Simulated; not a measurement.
# InAs: relaxing cell and atoms, part 2 of 4

Aim: for InAs, 4 runs in a chain (relaxing cell and atoms).

DFT r2SCAN, scalar-relativistic, plane waves, PAW. Earlier steps stand in the parts before.

## Step 3: Relaxing cell and atoms

It takes the final geometry of step 2: the cell is strained.

input.yaml

```yaml
crystal:
  lattice:
    - [4.2331770801, 0.0, 0.0]
    - [-2.1165885401, 3.6660388901, 0.0]
    - [0.0, 0.0, 10.7006257083]
  atoms:
    - { symbol: In, position: [0.0, 0.0, -4.3452e-06] }
    - { symbol: As, position: [0.0, 0.0, 0.2500043452] }
    - { symbol: In, position: [0.6666666667, 0.3333333333, 0.3333289881] }
    - { symbol: As, position: [0.6666666667, 0.3333333333, 0.5833376786] }
    - { symbol: In, position: [0.3333333333, 0.6666666667, 0.6666623214] }
    - { symbol: As, position: [0.3333333333, 0.6666666667, 0.9166710119] }
scf:
  occupations: { method: gaussian, width: 0.02 }
output:
  forces: true
  stress: true
hamiltonian:
  xc: r2scan
kpoints:
  mp_grid: { grid: [10, 10, 4] }
relax:
  f_tol: 0.004
  cell: { stress_tol: 0.03, fix: [a, b, angles] }
```

Run with:

```sh
$ dft run input.yaml --threads 8 --pin off --max-ram 12288MiB --backend cpu --events-out ev --progress --plain --runs-dir out
```

The program printed:

```text
Warning: RAYON_NUM_THREADS=8 ignored (pool sized by the plan → 8); use --threads N
Engine: dft, aarch64-unknown-linux-gnu
Pseudopotentials: kind: paw
Pseudopotential: In, paw, valence charge 13, recommended cutoff 500 eV (meta_gga), In.paw
Pseudopotential: As, paw, valence charge 15, recommended cutoff 500 eV (meta_gga), As.paw
Functional definition: r2SCAN
  parameter k0 = 0.174
  parameter k1 = 0.065
  parameter a1 = 4.9479
  exchange = r2scan_x(k0 = k0, k1 = k1, a1 = a1)
  correlation = r2scan_c
Crystal: 6 atoms, lattice volume = 166.063 Å³
Basis set: ecut = 500 eV, 4197 PW (Γ), exchange–correlation on 128×128×320 points (64 copies of the dense FFT grid, shifted against one another)
Bands: 51, of which v1, the nominal top of the filled ones, is band 42 counted from 1 (41 counted from 0)
Symmetry: 18 space group operations
Space group: R3m (ITA 160), of the structure as read, at distance tolerance 5.5e-5 Å
k-points: 50 of 400 (time reversal used)
Non-local potential: In, projectors of the file, l = 0: 2, l = 1: 2, l = 2: 2, l = 3: 2
Non-local potential: As, projectors of the file, l = 0: 2, l = 1: 2, l = 2: 3, l = 3: 1
PAW form: soft (Blöchl's): semilocal exchange-correlation on the pseudo side does not see the compensation charge
PAW frozen core: In, regenerated for the run's functional (the file was generated under x = pbe(κ = 0.804, μ = 0.2195149727645171), c = pbe(β = 0.06672455060314922))
PAW frozen core: As, regenerated for the run's functional (the file was generated under x = pbe(κ = 0.804, μ = 0.2195149727645171), c = pbe(β = 0.06672455060314922))
PAW one-centre angular grid: In, 590 points (default); XC on 289 of its mesh's 2783 points in the sphere
PAW one-centre angular grid: As, 590 points (default); XC on 160 Gauss nodes
Initial density: superposition of atomic densities (neutral atoms: chi_scale 0, normalization atom), corrected by the library's trained network
Initial wavefunctions: pseudopotential atomic-orbital guess
Functional: x = r2scan, c = r2scan; τ floored in thin density (d = 2e-4 eV/Å³)
SCF iter   1: F=—  HF=-31431.443783 eV  |F-HF|=—  |Δ(HF+E_count)|=         —  Δρ=5.94e-3  dr2=3.31e-2  dr2_τ=2.54e-2  ethr=1.77e-3  ⟨swp⟩=6.8  Hψ=10464  notcnv=0
preconditioner: auto → Resta (q_TF=auto, 2.435 Å⁻¹)  ε∞=3.1  [insulator: Δε(μ)=0.174 eV  Ē_g=14.775 eV  σ=0.020 eV  W_gap=1.00  n_scr=38 (ndim 8)  ℏωp=21.2 eV  f_vac=0.105  D(μ)=0.00/eV (n_scr^D=0)  ε∞_Penn≈3.1]
SCF iter   2: F=—  HF=-31431.466555 eV  |F-HF|=—  |Δ(HF+E_count)|=   2.28e-2  Δρ=2.45e-3  dr2=6.50e-3  dr2_τ=2.12e-4  ethr=3.94e-5  ⟨swp⟩=3.0  Hψ=5574  notcnv=0  defer=180
SCF iter   3: F=—  HF=-31431.467086 eV  |F-HF|=—  |Δ(HF+E_count)|=   5.31e-4  Δρ=8.53e-4  dr2=1.26e-3  dr2_τ=2.09e-5  ethr=7.74e-6  ⟨swp⟩=3.0  Hψ=3988  notcnv=0  defer=130
automatic band count: iteration 3 solves 50 bands in place of 51: the levels show a gap, and the empty bands left out lie too high to hold charge; the band table lists the bands solved (type scf.n_extra_bands for more)
SCF iter   4: F=—  HF=-31431.467284 eV  |F-HF|=—  |Δ(HF+E_count)|=   1.98e-4  Δρ=2.27e-4  dr2=1.13e-4  dr2_τ=2.39e-6  ethr=1.49e-6  ⟨swp⟩=2.0  Hψ=4449  notcnv=0  defer=130
SCF iter   5: F=—  HF=-31431.467302 eV  |F-HF|=—  |Δ(HF+E_count)|=   1.76e-5  Δρ=6.65e-5  dr2=1.06e-5  dr2_τ=1.31e-7  ethr=1.35e-7  ⟨swp⟩=2.0  Hψ=4470  notcnv=0  defer=130
SCF iter   6: F=—  HF=-31431.467339 eV  |F-HF|=—  |Δ(HF+E_count)|=   3.73e-5  Δρ=1.06e-5  dr2=2.12e-7  dr2_τ=4.21e-9  ethr=1.26e-8  ⟨swp⟩=2.2  Hψ=3629  notcnv=0  defer=130
SCF iter   7: F=-31431.467339 eV  HF=-31431.467339 eV  |F-HF|=5.22e-9  |Δ(HF+E_count)|=   1.18e-7  Δρ=1.97e-6  dr2=9.04e-9  dr2_τ=1.63e-10  ethr=1.19e-10  ⟨swp⟩=4.0  Hψ=8619  notcnv=0
SCF 1 converged in 7 iterations: F = -31431.467339 eV  dr2 = 9.04e-9
relax step   1: F+E_penalty+E_count = -31431.46733911 eV  Δ(F+E_penalty+E_count) = +0.000e0 eV  max|allowed force component| = 2.746e-1 eV/Å  Δτ_max = 0.0000 Å  P = +1.907 GPa  Ω = 166.063 Å³  fix = [a, b, alpha, beta, gamma]  reactions: a +3.215, b +3.215 GPa  (7 SCF iters, dr2 threshold 1.00e-7 eV, accepted)
Crystal: 6 atoms, lattice volume = 166.236 Å³
Initial density: handed on by an earlier stage of this run
Initial wavefunctions: those handed on with the density
iter 1 solved again at ethr=1.21e-5 eV; its pass at ethr=3.10e-3 eV (dr2=1.02e-2 eV) is discarded
SCF iter   1: F=—  HF=-31431.418929 eV  |F-HF|=—  |Δ(HF+E_count)|=         —  Δρ=2.95e-3  dr2=1.03e-2  dr2_τ=6.78e-2  ethr=1.21e-5  ⟨swp⟩=2.2  Hψ=9736  notcnv=0
automatic band count: iteration 1 solves 48 bands in place of 51: the levels show a gap, and the empty bands left out lie too high to hold charge; the band table lists the bands solved (type scf.n_extra_bands for more)
preconditioner: auto → Resta (q_TF=auto, 2.435 Å⁻¹)  ε∞=3.3  [insulator: Δε(μ)=0.103 eV  Ē_g=13.907 eV  σ=0.020 eV  W_gap=1.00  n_scr=38 (ndim 8)  ℏωp=21.2 eV  f_vac=0.097  D(μ)=0.00/eV (n_scr^D=0)  ε∞_Penn≈3.3]
SCF iter   2: F=—  HF=-31431.477977 eV  |F-HF|=—  |Δ(HF+E_count)|=   5.90e-2  Δρ=1.17e-3  dr2=1.78e-3  dr2_τ=1.50e-4  ethr=1.21e-5  ⟨swp⟩=3.2  Hψ=4780  notcnv=0
SCF iter   3: F=—  HF=-31431.478208 eV  |F-HF|=—  |Δ(HF+E_count)|=   2.31e-4  Δρ=6.62e-4  dr2=6.79e-4  dr2_τ=8.76e-6  ethr=2.12e-6  ⟨swp⟩=1.0  Hψ=2400  notcnv=0
SCF iter   4: F=—  HF=-31431.478377 eV  |F-HF|=—  |Δ(HF+E_count)|=   1.69e-4  Δρ=8.33e-5  dr2=1.38e-5  dr2_τ=4.07e-7  ethr=8.08e-7  ⟨swp⟩=2.0  Hψ=2996  notcnv=0
SCF iter   5: F=—  HF=-31431.478422 eV  |F-HF|=—  |Δ(HF+E_count)|=   4.47e-5  Δρ=1.81e-5  dr2=3.75e-7  dr2_τ=6.22e-8  ethr=7.14e-10  ⟨swp⟩=3.2  Hψ=10116  notcnv=0
SCF iter   6: F=-31431.478422 eV  HF=-31431.478422 eV  |F-HF|=1.47e-8  |Δ(HF+E_count)|=   1.65e-7  Δρ=4.50e-6  dr2=2.83e-8  dr2_τ=5.55e-10  ethr=4.46e-10  ⟨swp⟩=2.1  Hψ=8283  notcnv=0
SCF 2 converged in 6 iterations: F = -31431.478422 eV  dr2 = 2.83e-8
relax step   2: F+E_penalty+E_count = -31431.47842197 eV  Δ(F+E_penalty+E_count) = -1.108e-2 eV  max|allowed force component| = 1.599e-1 eV/Å  Δτ_max = 0.0294 Å  P = +1.683 GPa  Ω = 166.236 Å³  energy of the carried Pulay correction = -1.633e-5 eV  fix = [a, b, alpha, beta, gamma]  reactions: a +2.302, b +2.302 GPa  (6 SCF iters, dr2 threshold 6.00e-7 eV, accepted)
Crystal: 6 atoms, lattice volume = 166.205 Å³
iter 1 solved again at ethr=1.64e-6 eV; its pass at ethr=3.10e-3 eV (dr2=1.37e-3 eV) is discarded
SCF iter   1: F=—  HF=-31431.475008 eV  |F-HF|=—  |Δ(HF+E_count)|=         —  Δρ=1.08e-3  dr2=1.38e-3  dr2_τ=9.06e-3  ethr=1.64e-6  ⟨swp⟩=2.3  Hψ=9355  notcnv=0
automatic band count: iteration 1 solves 48 bands in place of 51: the levels show a gap, and the empty bands left out lie too high to hold charge; the band table lists the bands solved (type scf.n_extra_bands for more)
preconditioner: auto → Resta (q_TF=auto, 2.435 Å⁻¹)  ε∞=3.3  [insulator: Δε(μ)=0.148 eV  Ē_g=13.912 eV  σ=0.020 eV  W_gap=1.00  n_scr=38 (ndim 8)  ℏωp=21.2 eV  f_vac=0.097  D(μ)=0.00/eV (n_scr^D=0)  ε∞_Penn≈3.3]
SCF iter   2: F=—  HF=-31431.483085 eV  |F-HF|=—  |Δ(HF+E_count)|=   8.08e-3  Δρ=4.26e-4  dr2=2.33e-4  dr2_τ=2.01e-5  ethr=1.64e-6  ⟨swp⟩=3.0  Hψ=4508  notcnv=0
SCF iter   3: F=—  HF=-31431.483149 eV  |F-HF|=—  |Δ(HF+E_count)|=   6.44e-5  Δρ=2.38e-4  dr2=8.76e-5  dr2_τ=1.14e-6  ethr=2.77e-7  ⟨swp⟩=1.0  Hψ=2400  notcnv=0
SCF iter   4: F=—  HF=-31431.483170 eV  |F-HF|=—  |Δ(HF+E_count)|=   2.06e-5  Δρ=2.97e-5  dr2=1.72e-6  dr2_τ=4.91e-8  ethr=1.04e-7  ⟨swp⟩=2.0  Hψ=2996  notcnv=0
SCF iter   5: F=-31431.483171 eV  HF=-31431.483171 eV  |F-HF|=1.83e-7  |Δ(HF+E_count)|=   1.28e-6  Δρ=7.22e-6  dr2=8.43e-8  dr2_τ=6.23e-9  ethr=7.14e-10  ⟨swp⟩=4.7  Hψ=8231  notcnv=0
SCF 3 converged in 5 iterations: F = -31431.483171 eV  dr2 = 8.43e-8
relax step   3: F+E_penalty+E_count = -31431.48317124 eV  Δ(F+E_penalty+E_count) = -4.749e-3 eV  max|allowed force component| = 9.390e-3 eV/Å  Δτ_max = 0.0107 Å  P = +1.736 GPa  Ω = 166.205 Å³  energy of the carried Pulay correction = -1.339e-5 eV  fix = [a, b, alpha, beta, gamma]  reactions: a +2.627, b +2.627 GPa  (5 SCF iters, dr2 threshold 6.00e-7 eV, accepted)
Crystal: 6 atoms, lattice volume = 166.176 Å³
iter 1 solved again at ethr=3.62e-9 eV; its pass at ethr=3.10e-3 eV (dr2=3.04e-6 eV) is discarded
SCF iter   1: F=—  HF=-31431.483173 eV  |F-HF|=—  |Δ(HF+E_count)|=         —  Δρ=5.28e-5  dr2=3.38e-6  dr2_τ=2.08e-5  ethr=3.62e-9  ⟨swp⟩=2.9  Hψ=10509  notcnv=0
automatic band count: iteration 1 solves 48 bands in place of 51: the levels show a gap, and the empty bands left out lie too high to hold charge; the band table lists the bands solved (type scf.n_extra_bands for more)
preconditioner: auto → Resta (q_TF=auto, 2.435 Å⁻¹)  ε∞=3.3  [insulator: Δε(μ)=0.143 eV  Ē_g=13.912 eV  σ=0.020 eV  W_gap=1.00  n_scr=38 (ndim 8)  ℏωp=21.2 eV  f_vac=0.096  D(μ)=0.00/eV (n_scr^D=0)  ε∞_Penn≈3.3]
SCF iter   2: F=—  HF=-31431.483192 eV  |F-HF|=—  |Δ(HF+E_count)|=   1.95e-5  Δρ=2.16e-5  dr2=5.41e-7  dr2_τ=5.00e-8  ethr=3.62e-9  ⟨swp⟩=3.0  Hψ=3862  notcnv=0
SCF iter   3: F=—  HF=-31431.483193 eV  |F-HF|=—  |Δ(HF+E_count)|=   9.37e-8  Δρ=1.18e-5  dr2=1.83e-7  dr2_τ=2.90e-9  ethr=6.44e-10  ⟨swp⟩=1.0  Hψ=2400  notcnv=0
SCF iter   4: F=-31431.483193 eV  HF=-31431.483193 eV  |F-HF|=3.06e-10  |Δ(HF+E_count)|=   5.26e-8  Δρ=1.26e-6  dr2=3.30e-9  dr2_τ=5.81e-11  ethr=6.56e-12  ⟨swp⟩=3.3  Hψ=9835  notcnv=0
SCF 4 converged in 4 iterations: F = -31431.483193 eV  dr2 = 3.30e-9
relax step   4: F+E_penalty+E_count = -31431.48319264 eV  Δ(F+E_penalty+E_count) = -2.140e-5 eV  max|allowed force component| = 3.357e-4 eV/Å  Δτ_max = 0.0005 Å  P = +1.745 GPa  Ω = 166.176 Å³  energy of the carried Pulay correction = -1.066e-5 eV  fix = [a, b, alpha, beta, gamma]  reactions: a +2.616, b +2.616 GPa  (4 SCF iters, dr2 threshold 5.51e-9 eV, accepted)
Initial wavefunctions: pseudopotential atomic-orbital guess (no wavefunctions were taken with the density)
iter 1 solved again at ethr=3.15e-8 eV; its pass at ethr=3.10e-3 eV (dr2=2.65e-5 eV) is discarded
SCF iter   1: F=—  HF=-31431.483166 eV  |F-HF|=—  |Δ(HF+E_count)|=         —  Δρ=1.37e-6  dr2=3.43e-9  dr2_τ=3.42e-10  ethr=3.15e-8  ⟨swp⟩=3.2  Hψ=16931  notcnv=0
preconditioner: auto → Resta (q_TF=auto, 2.435 Å⁻¹)  ε∞=3.1  [insulator: Δε(μ)=0.144 eV  Ē_g=14.698 eV  σ=0.020 eV  W_gap=1.00  n_scr=38 (ndim 8)  ℏωp=21.2 eV  f_vac=0.096  D(μ)=0.00/eV (n_scr^D=0)  ε∞_Penn≈3.1]
SCF iter   2: F=—  HF=-31431.483202 eV  |F-HF|=—  |Δ(HF+E_count)|=   3.57e-5  Δρ=8.07e-7  dr2=1.37e-9  dr2_τ=3.04e-11  ethr=4.08e-12  ⟨swp⟩=3.0  Hψ=6634  notcnv=0
SCF iter   3: F=—  HF=-31431.483202 eV  |F-HF|=—  |Δ(HF+E_count)|=  5.42e-10  Δρ=5.14e-7  dr2=5.71e-10  dr2_τ=8.98e-12  ethr=1.63e-12  ⟨swp⟩=2.0  Hψ=4650  notcnv=0
SCF iter   4: F=-31431.483202 eV  HF=-31431.483202 eV  |F-HF|=7.28e-12  |Δ(HF+E_count)|=  4.84e-10  Δρ=6.01e-8  dr2=6.51e-12  dr2_τ=7.79e-13  ethr=1.00e-12  ⟨swp⟩=4.3  Hψ=11734  notcnv=0
SCF 5 converged in 4 iterations: F = -31431.483202 eV  dr2 = 6.51e-12
relax step   5: F+E_penalty+E_count = -31431.48320218 eV  Δ(F+E_penalty+E_count) = -9.537e-6 eV  max|allowed force component| = 3.487e-4 eV/Å  Δτ_max = 0.0000 Å  P = +1.745 GPa  Ω = 166.176 Å³  fix = [a, b, alpha, beta, gamma]  reactions: a +2.616, b +2.616 GPa  stress off target by 2.75e-3 GPa on what of the cell is left free  SCF on the basis re-selected at this cell (its energy is not comparable with the rows above)  (4 SCF iters)
basis re-selected at this cell: Δ(F+E_penalty+E_count) = -9.537e-6 eV, ΔP = +0.000 GPa vs the last step (what re-selecting the basis moved, of the pressure what is left beyond the Pulay correction that the steps carried, after the strain that the cell walked since its last selection, with what the two solves' SCF thresholds leave and, on support functions, any second-order correction that the steps lacked; it is no measure of the basis error at this ecutwfc). This SCF's stress stands 2.75e-3 GPa from its target on what of the cell is left free (relax.cell.stress_tol is 3.00e-2 GPa) and its largest allowed force component is 3.49e-4 eV/Å (relax.f_tol is 4.00e-3 eV/Å): within both
SCF converged after 4 iterations
Free energy (F): -31431.483202 eV
Harris-Foulkes:  -31431.483202 eV  (|F-HF|=7.28e-12)
Internal energy: -31431.483202 eV  (E = F + TS)
E sigma→0 (E₀):  -31431.483202 eV
Fermi energy:    7.739716 eV
--- Per-component energies (eV) ---
  E_band       = -993.195159
  E_kinetic    = 1040.420898
  E_local      = -9841.865717  (includes V_loc(G=0)·N_el)
  E_nonlocal   = -906.021111
  E_hartree    = 4767.339797
  E_xc         = -825.305537
  E_vxc        = -572.964072  (∫ρ·V_xc dr)
  E_paw        = -18099.248574  (= ΣΔE_a)
  E_vpaw       = -282.741053  (= ΣTr[D̂ρ^β])
  E_aug_tail   = 0.000004  (compensation charges beyond the density's cutoff)
  E_vtau       = 35.296249  (kinetic-family band-sum trace: ∫τ·v_τ [+ j·A + Jᵃ·Aᵃ] dr)
  E_ewald      = -7565.327377
  E_core_change = -1.475586  (= ΣΔE_core)
  E_smearing   = -0.000000  (= −TS)
  E_closure    = 0.000000  (closes the sum)
  Σ components = -31431.483202   (vs F -31431.483202, Δ=0.00e0)
--- Forces (eV/Å), atoms counted from 1 ---
  atom   1  In    -0.00000000     0.00000000     0.00034889
  atom   2  As     0.00000000    -0.00000000    -0.00034841
  atom   3  In    -0.00000000     0.00000000     0.00034889
  atom   4  As     0.00000000    -0.00000000    -0.00034841
  atom   5  In    -0.00000000     0.00000000     0.00034889
  atom   6  As     0.00000000    -0.00000000    -0.00034841
  max |Σ_I F_I| component: 1.45e-6 eV/Å
--- Stress (GPa, compression-positive) ---
        2.616483      -0.000000      -0.000000
       -0.000000       2.616483       0.000000
        0.000000       0.000000       0.002754
  P = ⅓ Tr σ = 1.7452 GPa (17.452 kbar)
--- Relaxed structure (4 steps of the walk, 4 accepted, 1 SCFs on fresh bases) ---
  F+E_penalty+E_count = -31431.48320218 eV   max|allowed force component| = 3.487e-4 eV/Å   (the final SCF, on the basis selected at the relaxed cell)
  cell:  # Å, volume = 166.1760 Å³
    - [4.233177080108872, 2.8867672873624523e-11, 2.2445039055085227e-128]
    - [-2.1165885400794355, 3.666038890077883, -1.1881221548861278e-128]
    - [5.6736573356511e-128, -1.9226538488345944e-129, 10.707912534846656]
  atoms:
    - { symbol: In, position: [-2.298474590150561e-34, -3.32474377318787e-34, 0.0017856431347819306] }
    - { symbol: As, position: [2.2190309015303967e-34, 4.497038212607133e-34, 0.24821435686521812] }
    - { symbol: In, position: [0.6666666666666665, 0.33333333333333326, 0.33511897646811517] }
    - { symbol: As, position: [0.6666666666666665, 0.33333333333333326, 0.5815476901985515] }
    - { symbol: In, position: [0.33333333333333326, 0.6666666666666665, 0.6684523098014485] }
    - { symbol: As, position: [0.33333333333333326, 0.6666666666666665, 0.9148810235318846] }
```

Wall time 68 s (8 threads of Arm Neoverse N1, shared host); peak memory 1.2 GiB.

The steps of the relaxation:

| step | energy from step 1 (eV/cell) | largest force component (eV/Å) | pressure (GPa) | volume (Å³) |
| --- | --- | --- | --- | --- |
| 1 | 0.0000 | 0.2746 | 1.91 | 166.06 |
| 2 | -0.0111 | 0.1599 | 1.68 | 166.24 |
| 3 | -0.0158 | 0.0094 | 1.74 | 166.20 |
| 4 | -0.0159 | 0.0003 | 1.75 | 166.18 |
| 5 | -0.0159 | 0.0003 | 1.75 | 166.18 |

Step 1 is the start. Step 5 repeats the geometry before it on a plane-wave basis chosen anew for that cell, so its energy need not be comparable with the rows above.

|  | before | after | change |
| --- | --- | --- | --- |
| a (Å) | 4.233 | 4.233 | 0.0 % |
| b (Å) | 4.233 | 4.233 | 0.0 % |
| c (Å) | 10.701 | 10.708 | +0.1 % |
| volume (Å³/atom) | 27.68 | 27.70 | +0.1 % |
| shortest distance (Å) | 2.602 | 2.615 | +0.5 % |
| space group (0.01 Å) | R3m | R3m | same |

The run keeps the 18 symmetry operations of the start, so it could not have lowered the symmetry.

(Continued in part 3 of 4.)
